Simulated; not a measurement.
# doublet [AsH3]+: levels of theory compared

Wanted: a comparison of 6 runs (UHF/STO-3G, UB2PLYP/STO-3G, UBHLYP/STO-3G, UBLYP/STO-3G, UHSE06/STO-3G, UMP2/STO-3G) of doublet [AsH3]+. 

Program for the calculation: unnamed code.

29 further runs of the same task are left out: 1 that didn't finish, 28 set aside as unsound or not needed.

**What is known from experiment.**

The values below, all compiled in reference works, refer to gaseous AsH₃ unless AsD₃ is named. The equilibrium As–H distance from microwave and infrared spectroscopy is 1.511 Å, with an equilibrium H–As–H angle of 92.1° [7]; this geometry is the direct counterpart of an optimised structure. Other compiled distances are 152 pm [6] and 1.5192 ± 0.002 Å, the latter being the lower end of a reported range [5]. Other values for the angle are 91.8° [8] and 91.6° [9]. A rotational constant of 3.723 cm⁻¹ is also listed [15], but it is an old value and lies below the usual B₀, near 3.75 cm⁻¹. The dipole moment is given as 0.22 D [13], which agrees with the usual value, and as 0.20 D [14], which is slightly low. The ⁷⁵As quadrupole coupling constant e²Qq is −160.1 ± 0.4 MHz in AsH₃ and −165.9 ± 0.4 MHz in AsD₃ [13]. Both are old values, and later work on AsH₃ gives a magnitude larger by roughly 2 to 3 MHz, well outside the quoted uncertainty.

The fundamentals of AsH₃ are listed as ν₁ = 2116, ν₂ = 905, ν₃ = 2123 and ν₄ = 1003 cm⁻¹ [13]. A second set, from infrared and Raman spectra of the gas, has ν₁ = 2122, ν₂ = 906 and ν₄ = 1005 cm⁻¹ [12]. For ν₁ the lower value is the closer to modern work, while both values of ν₄ are a few cm⁻¹ too high. For AsD₃ the fundamentals are ν₁ = 1523, ν₂ = 660, ν₃ = 1529 and ν₄ = 714 cm⁻¹ [13]. Anharmonicity matters most for the stretches: harmonic frequencies should lie above the observed ones by roughly 90 cm⁻¹ in AsH₃ and by about half as much in AsD₃. Ultraviolet photoelectron spectroscopy gives two sets of energies for ionisation from the 2a₁ orbital, which leaves the ion in its ²A₁ state. The adiabatic values are 9.89 ± 0.01 and 10.06 ± 0.03 eV, and the vertical ones 10.51 ± 0.01 and 10.58 ± 0.02 eV [11]. The adiabatic pair thus differs by 0.17 eV, far more than the stated uncertainties. For the ²E ion state the adiabatic and vertical energies are 11.9 ± 0.1 and 12.9 ± 0.1 eV [11]. The ultraviolet absorption of the neutral molecule has a maximum at 183 nm [10]. The enthalpy of formation from the elements at 298 K is 15.88 kcal/mol [1], also given as 15.9 kcal/mol [2]; at 0 K it is 17.70 kcal/mol [3]. The standard molar entropy at 298.15 K is 222.78 J/(mol K) [4]. The dissociation energy of the H₂As–H bond is listed as 319.2 kJ/mol [10], which is best read as a bond enthalpy near room temperature. A static well depth would be higher by roughly 20 kJ/mol, mainly because zero-point energy is lost when the bond breaks.

Sources

[1] a printed reference work, on standard thermochemical properties of inorganic compounds
[2] a printed reference work, on standard thermodynamic properties of elements and inorganic compounds
[3] a printed reference work, on standard thermochemical data for arsenic and barium compounds
[4] a printed reference work, on thermodynamic functions of common elements and compounds
[5] a printed reference work, on bonding and structure of organoarsenic and organoantimony compounds
[6] a printed reference work, on bonding and hybridisation in main-group hydrides
[7] a printed reference work, on gas-phase structures of small inorganic molecules
[8] a printed reference work, on bond lengths and angles of gas-phase molecules
[9] a printed reference work, on XH stretching frequencies of simple hydrides
[10] a printed reference work, on structure and properties of AH3 type molecules
[11] a printed reference work, on ultraviolet photoelectron ionization energies of small molecules
[12] a printed reference work, on spectroscopy and analysis of organoarsenic and related compounds
[13] a printed reference work, on properties of arsenic, antimony and bismuth trihydrides
[14] a printed reference work, on dipole moments and liquid properties of inorganic substances
[15] a printed reference work, on rotational constants and geometries of four-atomic molecules

This is context; the session makes no direct comparison.

## (1) The structure to begin with

[AsH3]+: 4 atoms, total charge +1, spin state doublet. SMILES of the parent species: `[AsH3]`. The coordinates come from a PBE0-D4/def2-TZVP relaxation. That shape belongs to the parent species and isn't relaxed for this state.

Bond lengths: As1–H2 1.522 Å, As1–H3 1.522 Å, As1–H4 1.522 Å. Angles: H2–As1–H3 92.0°, H2–As1–H4 92.0°, H3–As1–H4 92.0°.

## (2) A single-point energy at UHF/STO-3G (run 1)

File molecule.yaml:

```yaml
crystal:
  periodic: [false, false, false]
  atoms:
    - {symbol: As, position_ang: [-0.215800, 0.487600, -0.346000]}
    - {symbol: H, position_ang: [0.349900, 0.630300, 1.059400]}
    - {symbol: H, position_ang: [-1.068000, -0.705500, 0.061100]}
    - {symbol: H, position_ang: [0.933900, -0.412500, -0.774500]}
basis:
  gaussian: {orbitals: STO-3G}
total_charge: 1
magnetization: {spin_polarized: true, initial_magnetization: 1}
hamiltonian: {xc: hf}
accuracy: high
```

The run is started by

```console
$ dft run molecule.yaml --threads 1 --pin off --max-ram 2610MiB --events-out events.jsonl --progress --plain --runs-dir runs
```

The program printed:

```text
Warning: RAYON_NUM_THREADS=1 ignored (pool sized by the plan → 1); use --threads N
Functional definition: HF
  name "HF"
  exchange = exact_x
  correlation = 0
261 factors; integrals over basis functions are off by at most 1.8e-8 eV
mean field evaluation 1: about -60157.0814 eV, gradient 3.0e0 eV
mean field evaluation 2: about -60157.0862 eV, gradient 3.0e0 eV
mean field evaluation 4: about -60157.2088 eV, gradient 4.1e-1 eV
mean field evaluation 8: about -60157.2162 eV, gradient 1.3e-7 eV
mean field -60157.21621032 eV, -2210.7369197034 hartree, gradient 3.8e-8 eV, S^2 0.753591; 0 other end points of the search recorded, 0 dependent functions left out
reference -60157.21621032 eV, -2210.7369197034 hartree; 18, 17 occupied and 3, 4 virtual orbitals, 261 factors
Total energy: -60157.21621032 eV, -2210.7369197034 hartree
```

It took 0.14 s on 1 thread of Intel Xeon Platinum 8488C (Sapphire Rapids), shared host.

## (3) The energy at UB2PLYP/STO-3G (run 2)

molecule.yaml, as its differences from that of step 2:

```diff
@@ -8,6 +8,12 @@
 basis:
-  gaussian: {orbitals: STO-3G}
+  gaussian:
+    orbitals: STO-3G
+hamiltonian:
+  xc: {name: B2PLYP}
+correlation:
+  frozen_orbitals: {As: 9, H: 0}
 total_charge: 1
-magnetization: {spin_polarized: true, initial_magnetization: 1}
-hamiltonian: {xc: hf}
 accuracy: high
+magnetization:
+  spin_polarized: true
+  initial_magnetization: 1
```

The run is started by

```console
$ dft run molecule.yaml --threads 1 --pin off --max-ram 2610MiB --events-out events.jsonl --progress --plain --runs-dir runs
```

The program printed, cut to the lines that bear on the results:

```text
Warning: RAYON_NUM_THREADS=1 ignored (pool sized by the plan → 1); use --threads N
Functional definition: B2PLYP
  name "B2PLYP"
[...]
261 factors; integrals over basis functions are off by at most 1.8e-8 eV
[...]
mean field -60184.02590227 eV, -2211.7221577105 hartree, gradient 3.5e-8 eV, S^2 0.750604; 0 other end points of the search recorded, 0 dependent functions left out
9 core orbitals not correlated: weight in the atoms' cores, before any rotation towards them, 1.000 or more for the frozen orbitals, at most 0.000 for the correlated occupied ones
reference -60184.02591785 eV, -2211.7221582830 hartree; 9, 8 occupied and 3, 4 virtual orbitals, 261 factors
second order -1.31278187 eV of doubles, -0.00000000 eV of singles
Total energy: -60184.38036895 eV, -2211.7351841209 hartree
```

Run time: 1.1 s. Hardware: 1 thread of Intel Xeon Platinum 8488C (Sapphire Rapids), shared host; peak memory 0.13 GiB.

Runs 3 to 5 aren't shown in full; the table further down has their settings and results.

## (4) A single-point energy at UMP2/STO-3G (run 6)

File run.yaml:

```yaml
crystal:
  periodic: [false, false, false]
  atoms:
    - symbol: As
      position_ang: [-0.215800, 0.487600, -0.346000]
    - symbol: H
      position_ang: [0.349900, 0.630300, 1.059400]
    - symbol: H
      position_ang: [-1.068000, -0.705500, 0.061100]
    - symbol: H
      position_ang: [0.933900, -0.412500, -0.774500]
basis:
  gaussian: {orbitals: STO-3G}
total_charge: 1
magnetization: {spin_polarized: true, initial_magnetization: 1}
correlation: {method: mp2, frozen_orbitals: {As: 9, H: 0}}
accuracy: high
```

The run is started by

```console
$ dft run run.yaml --threads 1 --pin off --max-ram 2610MiB --events-out events.jsonl --progress --plain --runs-dir runs
```

The program printed:

```text
Warning: RAYON_NUM_THREADS=1 ignored (pool sized by the plan → 1); use --threads N
Functional definition: HF
  name "HF"
  exchange = exact_x
  correlation = 0
261 factors; integrals over basis functions are off by at most 1.8e-8 eV
mean field evaluation 1: about -60157.0814 eV, gradient 3.0e0 eV
mean field evaluation 2: about -60157.0862 eV, gradient 3.0e0 eV
mean field evaluation 4: about -60157.2088 eV, gradient 4.1e-1 eV
mean field evaluation 8: about -60157.2162 eV, gradient 1.3e-7 eV
mean field -60157.21621032 eV, -2210.7369197034 hartree, gradient 3.8e-8 eV, S^2 0.753591; 0 other end points of the search recorded, 0 dependent functions left out
9 core orbitals not correlated: weight in the atoms' cores, before any rotation towards them, 1.000 or more for the frozen orbitals, at most 0.000 for the correlated occupied ones
reference -60157.21621032 eV, -2210.7369197034 hartree; 9, 8 occupied and 3, 4 virtual orbitals, 261 factors
second order -1.02008906 eV of doubles, -0.00000000 eV of singles
Total energy: -60158.23629937 eV, -2210.7744072849 hartree
```

Wall time 0.14 s (1 thread of Intel Xeon Platinum 8488C (Sapphire Rapids), shared host).

## (5) All runs side by side

```tsv
run	level	frozen core orbitals	energy (Eh)	⟨S²⟩	wall time
1	UHF/STO-3G	–	-2210.736920	0.754	0.14 s
2	UB2PLYP/STO-3G	9	-2211.735184	0.751	1.1 s
3	UBHLYP/STO-3G	–	-2212.147271	0.750	0.99 s
4	UBLYP/STO-3G	–	-2211.943880	0.750	0.93 s
5	UHSE06/STO-3G	–	-2211.841186	0.751	1.3 s
6	UMP2/STO-3G	9	-2210.774407	0.754	0.14 s
```

## (6) Results

| quantity | value |
| --- | --- |
| run 6: total energy | -2210.77441 Eh |
| run 6: correlation energy (9 core orbitals frozen) | -37.5 mEh |
| run 6: ⟨S²⟩ of the reference determinant | 0.754 |

**Reading.** Totals of different functionals can't be ranked against each other. In runs 1, 2, 3, 4, 5, 6 the basis is minimal, so the values are rough. All runs together took 4.6 s, the longest 1.3 s.
